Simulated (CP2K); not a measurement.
# CF2 (SMILES F[C]F): GFN2-xTB

What is the energy change on altering one bond length of CF2 at GFN2-xTB? 

Program for the calculation: CP2K 2026.2.

1 further run of the same task is left out (set aside as unsound or not needed).

**Experimental background.**

Difluorocarbene is a bent triatomic molecule with a singlet ground state, X ¹A₁. The values below are for the gas and come from reference works.

The rotational constants of the ground vibrational level are A₀ = 2.947 cm⁻¹, B₀ = 0.417 cm⁻¹ and C₀ = 0.365 cm⁻¹ [6], which make the molecule a nearly prolate asymmetric top. The F–C–F angle is 104.9° in the r₀ structure [6], an effective geometry that includes zero-point motion. The electric dipole moment is given as 0.47 D [4] and 0.46 D [5].

The enthalpy of formation from the elements, derived from a photoionization onset, is −199.7 ± 5.6 kJ/mol at 0 K and −199.2 ± 5.6 kJ/mol at 298 K [1]. Another compiled value at 298 K is −194.1 ± 9.2 kJ/mol [3], which agrees within the uncertainties. An old value for 0 K, −43.6 ± 1.5 kcal/mol [2], or about −180 kJ/mol, is less negative than later work indicates, and its stated uncertainty should not be relied on. In a comparison made through atomization energies, the zero-point energy of CF₂, roughly 18 kJ/mol, has to be subtracted from the static binding energy; it is larger than any of these uncertainties.

The electron affinity is listed as 0.165 ± 0.01 eV [8]. This is an older value, and later work gives about 0.18 eV.

In fluorocarbon plasmas, CF₂ has been detected by laser-induced fluorescence with excitation at 226 nm in the A ¹B₁ ← X ¹A₁ system [7]. That wavelength pumps a high vibronic band. It is neither the absorption maximum nor the band origin, which lies near 270 nm, and so is not a vertical or adiabatic excitation energy.

Sources

[1] a printed reference work, on dissociative photoionization thermochemistry of fluorinated ethenes
[2] a printed reference work, on enthalpies of formation of small gas molecules
[3] a printed reference work, on heats of formation of free radicals
[4] a printed reference work, on electric dipole moments of small molecules
[5] a printed reference work, on gas-phase electric dipole moments of small molecules
[6] a printed reference work, on rotational constants and geometry of small molecules
[7] a printed reference work, on laser-induced fluorescence detection of plasma species
[8] a printed reference work, on electron affinities of molecules and radicals

The runs below aren't set against these values.

### 1 The molecule

CF2 has 3 atoms, charge 0, and is taken as a singlet. SMILES: `F[C]F`. The coordinates come from a PBE0-D4/def2-TZVP relaxation.

Bond lengths: F1–C2 1.296 Å, C2–F3 1.296 Å. Angles: F1–C2–F3 104.7°.

### 2 The energy at GFN2-xTB

mol.inp

```
&GLOBAL
   PROJECT_NAME mol
   RUN_TYPE ENERGY
   PRINT_LEVEL MEDIUM
&END GLOBAL
&FORCE_EVAL
   METHOD Quickstep
   &DFT
      CHARGE 0
      MULTIPLICITY 1
      &QS
         METHOD XTB
         EPS_DEFAULT 1.0E-10
         &XTB
            GFN_TYPE TBLITE
            &TBLITE
               METHOD GFN2
            &END TBLITE
            CHECK_ATOMIC_CHARGES F
         &END XTB
      &END QS
      &POISSON
         PERIODIC NONE
         POISSON_SOLVER ANALYTIC
      &END POISSON
      &SCF
         SCF_GUESS ATOMIC
         EPS_SCF 1.0E-06
         MAX_SCF 150
         ADDED_MOS 4
         &DIAGONALIZATION
            ALGORITHM STANDARD
         &END DIAGONALIZATION
         &MIXING
            METHOD DIRECT_P_MIXING
            ALPHA 0.4
         &END MIXING
      &END SCF
      &PRINT
         &MOMENTS
            PERIODIC F
            REFERENCE COM
            MAX_MOMENT 1
         &END MOMENTS
         &MO ON
            ENERGIES T
            OCCUPATION_NUMBERS T
            NDIGITS 6
            &EACH
               QS_SCF 0
            &END EACH
            ADD_LAST NUMERIC
         &END MO
         &HIRSHFELD OFF
         &END HIRSHFELD
      &END PRINT
   &END DFT
   &SUBSYS
      &CELL
         ABC [angstrom] 17.1 17.6 16.7
         PERIODIC NONE
      &END CELL
      &COORD
         UNIT bohr
         F      0.5977393     1.8356989     0.5321469
         C      0.7225179    -0.6019156     0.3309855
         F     -1.3202383    -1.2337833    -0.8631324
      &END COORD
      &TOPOLOGY
         &CENTER_COORDINATES
         &END CENTER_COORDINATES
      &END TOPOLOGY
   &END SUBSYS
&END FORCE_EVAL
```

Command:

```bash
$ OMP_NUM_THREADS=1 cp2k.psmp -i mol.inp > mol.out 2>&1
```

The program printed:

```text
CP2K| version string:                                       CP2K version 2026.2
[...]
 GLOBAL| Method name                                                        CP2K
[...]
 GLOBAL| Run type                                                         ENERGY
[...]
                             - Atoms:                                          3
[...]
                             - Spherical basis functions:                     12
[...]
 Number of electrons:                                                         18
[...]
  *** SCF run converged in    12 steps ***
[...]
  Fermi energy:                                                -0.39633297110833
[...]
 TB_DIPOLE| Moment [Debye]          0.40446576      -0.33694200       0.18528890
 TB_DIPOLE| Derivative [a.u.]       0.00000000       0.00000000       0.00000000
[...]
 ENERGY| Total FORCE_EVAL ( QS ) energy [hartree]            -11.485407242164241
[...]
```

It took 0.22 s on 1 thread of Arm Neoverse V2, shared host.

### 3 The distorted shape, same level

calc.inp

```
&GLOBAL
   PROJECT_NAME calc
   RUN_TYPE ENERGY
   PRINT_LEVEL MEDIUM
&END

&FORCE_EVAL
   METHOD QS
   &DFT
      CHARGE 0
      MULTIPLICITY 1
      &QS
         METHOD XTB
         EPS_DEFAULT 1.0E-10
         &XTB
            GFN_TYPE TBLITE
            &TBLITE
               METHOD GFN2
            &END
            CHECK_ATOMIC_CHARGES F
         &END
      &END
      &POISSON
         PERIODIC NONE
         POISSON_SOLVER ANALYTIC
      &END
      &SCF
         SCF_GUESS ATOMIC
         EPS_SCF 1.0E-06
         MAX_SCF 150
         ADDED_MOS 4
         &DIAGONALIZATION
            ALGORITHM STANDARD
         &END
         &MIXING
            METHOD DIRECT_P_MIXING
            ALPHA 0.4
         &END
      &END
      &PRINT
         &MOMENTS
            PERIODIC F
            REFERENCE COM
            MAX_MOMENT 1
         &END
         &MO ON
            ENERGIES T
            OCCUPATION_NUMBERS T
            NDIGITS 6
            &EACH
               QS_SCF 0
            &END
            ADD_LAST NUMERIC
         &END
         &HIRSHFELD OFF
         &END
      &END
   &END
   &SUBSYS
      &CELL
         ABC [angstrom] 17.6 17.8 17.1
         PERIODIC NONE
      &END
      &COORD
         UNIT bohr
         F      1.6191155     2.1516327     1.1292040
         C      1.7438941    -0.2859817     0.9280426
         F     -1.3202383    -1.2337833    -0.8631324
      &END
      &TOPOLOGY
         &CENTER_COORDINATES
         &END
      &END
   &END
&END
```

Command:

```bash
$ OMP_NUM_THREADS=1 cp2k.psmp -i calc.inp -o calc.out
```

The program printed:

```text
CP2K| version string:                                       CP2K version 2026.2
[...]
 GLOBAL| Method name                                                        CP2K
[...]
 GLOBAL| Run type                                                         ENERGY
[...]
                             - Atoms:                                          3
[...]
                             - Spherical basis functions:                     12
[...]
 Number of electrons:                                                         18
[...]
  *** SCF run converged in    33 steps ***
[...]
  Fermi energy:                                                -0.46899353525365
[...]
 TB_DIPOLE| Moment [Debye]          1.70302465       1.07560276       1.05627458
 TB_DIPOLE| Derivative [a.u.]       0.00000000       0.00000000       0.00000000
[...]
 ENERGY| Total FORCE_EVAL ( QS ) energy [hartree]            -11.393759664027254
[...]
```

Run time: 0.24 s. Hardware: 1 thread of Arm Neoverse V2, shared host.

### 4 What came out

At GFN2-xTB:

| quantity | value |
| --- | --- |
| first shape: total energy | -11.48541 Eh |
| first shape: dipole moment (from atomic charges alone) | 0.56 D |
| first shape: HOMO energy | -12.52 eV |
| first shape: LUMO energy | -9.89 eV |
| first shape: HOMO–LUMO gap | 2.63 eV |
| first shape: dispersion energy | -1.40 kJ/mol |
| distorted shape: total energy | -11.39376 Eh |
| distorted shape: dipole moment (from atomic charges alone) | 2.27 D |
| distorted shape: HOMO energy | -13.41 eV |
| distorted shape: LUMO energy | -12.11 eV |
| distorted shape: HOMO–LUMO gap | 1.30 eV |
| distorted shape: dispersion energy | -1.45 kJ/mol |
| energy change with the C2–F3 bond stretched from 1.296 to 1.944 Å | 2.494 eV |

One bond (distorted shape) is far stretched, which a spin-restricted single reference describes badly. With the C2–F3 bond stretched from 1.296 to 1.944 Å the energy rises by 2.49 eV (58 kcal/mol). The first shape isn't relaxed at this level, so the change isn't measured from a minimum. A restricted reference can't describe the breaking bond well at this length. The dipole (first shape) comes from point charges on the atoms alone, without atomic dipoles, so it is partial. The dipole (distorted shape) comes from point charges on the atoms alone, without atomic dipoles, so it is partial.
